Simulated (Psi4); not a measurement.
# CsCl (SMILES [Cl][Cs]): B3LYP/def2-SV(P) (core potential, sweep point 1)

What is the energy change on altering one bond length of CsCl at B3LYP/def2-SV(P) (core potential, sweep point 1)? 

The calculation is run with Psi4 1.11.

**What is known from experiment.**

The equilibrium Cs–Cl distance is 2.9063 Å by microwave spectroscopy, a compiled value [2]; another compilation gives 2.91 Å [1], which is the same length to fewer decimals. Two compiled bond energies refer to the diatomic molecule: 435 kJ/mol [4], an older figure that later values slightly exceed, and 105 kcal/mol [5], which is about 4 kJ/mol higher. Separation into the ions Cs⁺ and Cl⁻ takes 4.870 eV, a compiled experimental De [3]. This is a different quantity from the energy needed to form neutral atoms, and it is larger by about 0.3 eV, because ionizing caesium costs more than chlorine returns on taking up the electron. The equilibrium distance and De both refer to the potential minimum and can be set directly beside a static calculation, whereas a dissociation energy counted from the vibrational ground state is smaller by the zero-point energy, roughly 0.01 eV.

The compiled electric dipole moments are 10.36 D [1], 10.42 D [7] and 10.5 D [6]. The last is an old value, slightly above the modern one of about 10.4 D. For the quadrupole coupling of the ³⁵Cl nucleus, a magnitude of 3 MHz is compiled [8]; this is a rough, old figure, and later measurements give a smaller coupling, so it indicates only that the coupling is weak and is no test of a calculated field gradient.

Sources

[1] a printed reference work, on dipole moments and bond data of small molecules
[2] a printed reference work, on bond lengths and angles of gas-phase inorganic molecules
[3] a printed reference work, on ionic bond model for alkali halide molecules
[4] a printed reference work, on melting points, boiling points and bond dissociation energies
[5] a printed reference work, on polar covalence and bond energies of gaseous halides
[6] a printed reference work, on ionic character and dipole moments of diatomics
[7] a printed reference work, on bond lengths and dipole moments of small molecules
[8] a printed reference work, on nuclear quadrupole coupling in diatomic halides

The runs below aren't set against these values.

## 1. The system as given

CsCl has 2 atoms, charge 0, and is taken as a singlet. As SMILES, `[Cl][Cs]`. Geometry: the measured bond length.

Bond lengths: Cl1–Cs2 2.906 Å.

## 2. A single-point energy at B3LYP/def2-SV(P) (core potential, sweep point 1)

The input, input.dat:

```
memory 1600 mb

molecule m {
  0 1
  Cl     0.000000     0.000000     0.000000
  Cs     0.000000     0.000000     2.906272
  symmetry c1
}

set {
  basis def2-SV(P)
  reference rks
  puream true
  scf_type pk
  dft_radial_points 99
  dft_spherical_points 590
}

energy_value = energy('b3lyp')
print_variables()
```

The run is started by

```
$ psi4 -i input.dat -o output.dat -n 1
```

output.dat:

```text
[...]
    !!!  WARNING: ECP capability is in beta. Please check occupations closely.  !!!
[...]
  Running in c1 symmetry.
[...]
  Nuclear repulsion =   27.858408721726676
[...]
  Multiplicity = 1
[...]
  Nalpha       = 13
  Nbeta        = 13
[...]
    Number of basis functions: 42
[...]
   @RKS iter   1:  -480.22262739096715   -5.07203e-01   8.59690e-03 DIIS/ADIIS
[...]
   @RKS iter   7:  -480.30805105054600   -2.37984e-07   5.03864e-07 DIIS
[...]
    Orbital Energies [Eh]
    ---------------------
    Doubly Occupied:
       1A   -101.352988     2A     -9.305552     3A     -7.068324
       4A     -7.068109     5A     -7.068109     6A     -1.059659
       7A     -0.659181     8A     -0.538676     9A     -0.538676
      10A     -0.524230    11A     -0.201201    12A     -0.198822
      13A     -0.198822
[...]
  @RKS Final Energy:  -480.30805105054600
   => Energetics <=
    Nuclear Repulsion Energy =             27.8584087217266756
    One-Electron Energy =                -726.6853796837488062
    Two-Electron Energy =                 243.9666621964512387
    DFT Exchange-Correlation Energy =     -25.4477422849750425
    Empirical Dispersion Energy =           0.0000000000000000
    VV10 Nonlocal Energy =                  0.0000000000000000
    Total Energy =                       -480.3080510505459984
[...]
 Multipole Moments:
 ------------------------------------------------------------------------------------
     Multipole            Electronic (a.u.)      Nuclear  (a.u.)        Total (a.u.)
 ------------------------------------------------------------------------------------
 L = 1.  Multiply by 2.5417464519 to convert [e a0] to [Debye]
 Dipole X            :         -0.0000000            0.0000000           -0.0000000
 Dipole Y            :         -0.0000000            0.0000000           -0.0000000
 Dipole Z            :         67.3879439          -63.6205596            3.7673843
 Magnitude           :                                                    3.7673843
[...]
```

Run time: 2.1 s. Hardware: 1 thread of Intel Xeon 6975P-C (Granite Rapids), shared host; peak memory 0.32 GiB.

## 3. The distorted shape, same level

The input, clcs.inp:

```
memory 1.6 GB

molecule {
  0 1
  Cl     0.000000     0.000000    -2.325028
  Cs     0.000000     0.000000     2.906272
  units angstrom
  symmetry c1
}

set {
  puream true
  scf_type pk
  dft_radial_points 99
  dft_spherical_points 590
}

energy_value = energy('b3lyp/def2-SV(P)')
```

The run is started by

```
$ psi4 -n 1 clcs.inp clcs.out
```

clcs.out:

```text
[...]
    !!!  WARNING: ECP capability is in beta. Please check occupations closely.  !!!
[...]
  Running in c1 symmetry.
[...]
  Nuclear repulsion =   15.476862965708332
[...]
  Multiplicity = 1
[...]
  Nalpha       = 13
  Nbeta        = 13
[...]
    Number of basis functions: 42
[...]
   @RKS iter   1:  -480.12728844797414   -5.26288e-01   9.22708e-03 DIIS/ADIIS
[...]
   @RKS iter  12:  -480.22652574825707   -7.08360e-09   8.64730e-08 DIIS
[...]
    Orbital Energies [Eh]
    ---------------------
    Doubly Occupied:
       1A   -101.286966     2A     -9.238256     3A     -7.003576
       4A     -6.999805     5A     -6.999805     6A     -1.131024
       7A     -0.605998     8A     -0.605998     9A     -0.602564
      10A     -0.581509    11A     -0.131569    12A     -0.125912
      13A     -0.125912
[...]
  @RKS Final Energy:  -480.22652574825707
   => Energetics <=
    Nuclear Repulsion Energy =             15.4768629657083316
    One-Electron Energy =                -702.4637633774240157
    Two-Electron Energy =                 232.1797097003995134
    DFT Exchange-Correlation Energy =     -25.4193350369408790
    Empirical Dispersion Energy =           0.0000000000000000
    VV10 Nonlocal Energy =                  0.0000000000000000
    Total Energy =                       -480.2265257482571315
[...]
 Multipole Moments:
 ------------------------------------------------------------------------------------
     Multipole            Electronic (a.u.)      Nuclear  (a.u.)        Total (a.u.)
 ------------------------------------------------------------------------------------
 L = 1.  Multiply by 2.5417464519 to convert [e a0] to [Debye]
 Dipole X            :         -0.0000000            0.0000000           -0.0000000
 Dipole Y            :          0.0000000            0.0000000            0.0000000
 Dipole Z            :        121.7833620         -114.5172349            7.2661271
 Magnitude           :                                                    7.2661271
[...]
```

Run time: 2.5 s. Hardware: 1 thread of Intel Xeon 6975P-C (Granite Rapids), shared host; peak memory 0.31 GiB.

## 4. Outcome

Level: B3LYP/def2-SV(P) (core potential, sweep point 1).

| quantity | value |
| --- | --- |
| first shape: total energy | -480.30805 Eh |
| first shape: dipole moment | 9.58 D |
| first shape: HOMO energy | -5.41 eV |
| first shape: LUMO energy | -1.39 eV |
| first shape: HOMO–LUMO gap | 4.02 eV |
| distorted shape: total energy | -480.22653 Eh |
| distorted shape: dipole moment | 18.47 D |
| distorted shape: HOMO energy | -3.43 eV |
| distorted shape: LUMO energy | -2.50 eV |
| distorted shape: HOMO–LUMO gap | 0.93 eV |
| energy change with the Cl1–Cs2 bond stretched from 2.906 to 5.231 Å | 2.218 eV |

With the Cl1–Cs2 bond stretched from 2.906 to 5.231 Å the energy rises by 2.22 eV (51 kcal/mol). The first shape isn't relaxed at this level, so the change isn't measured from a minimum.
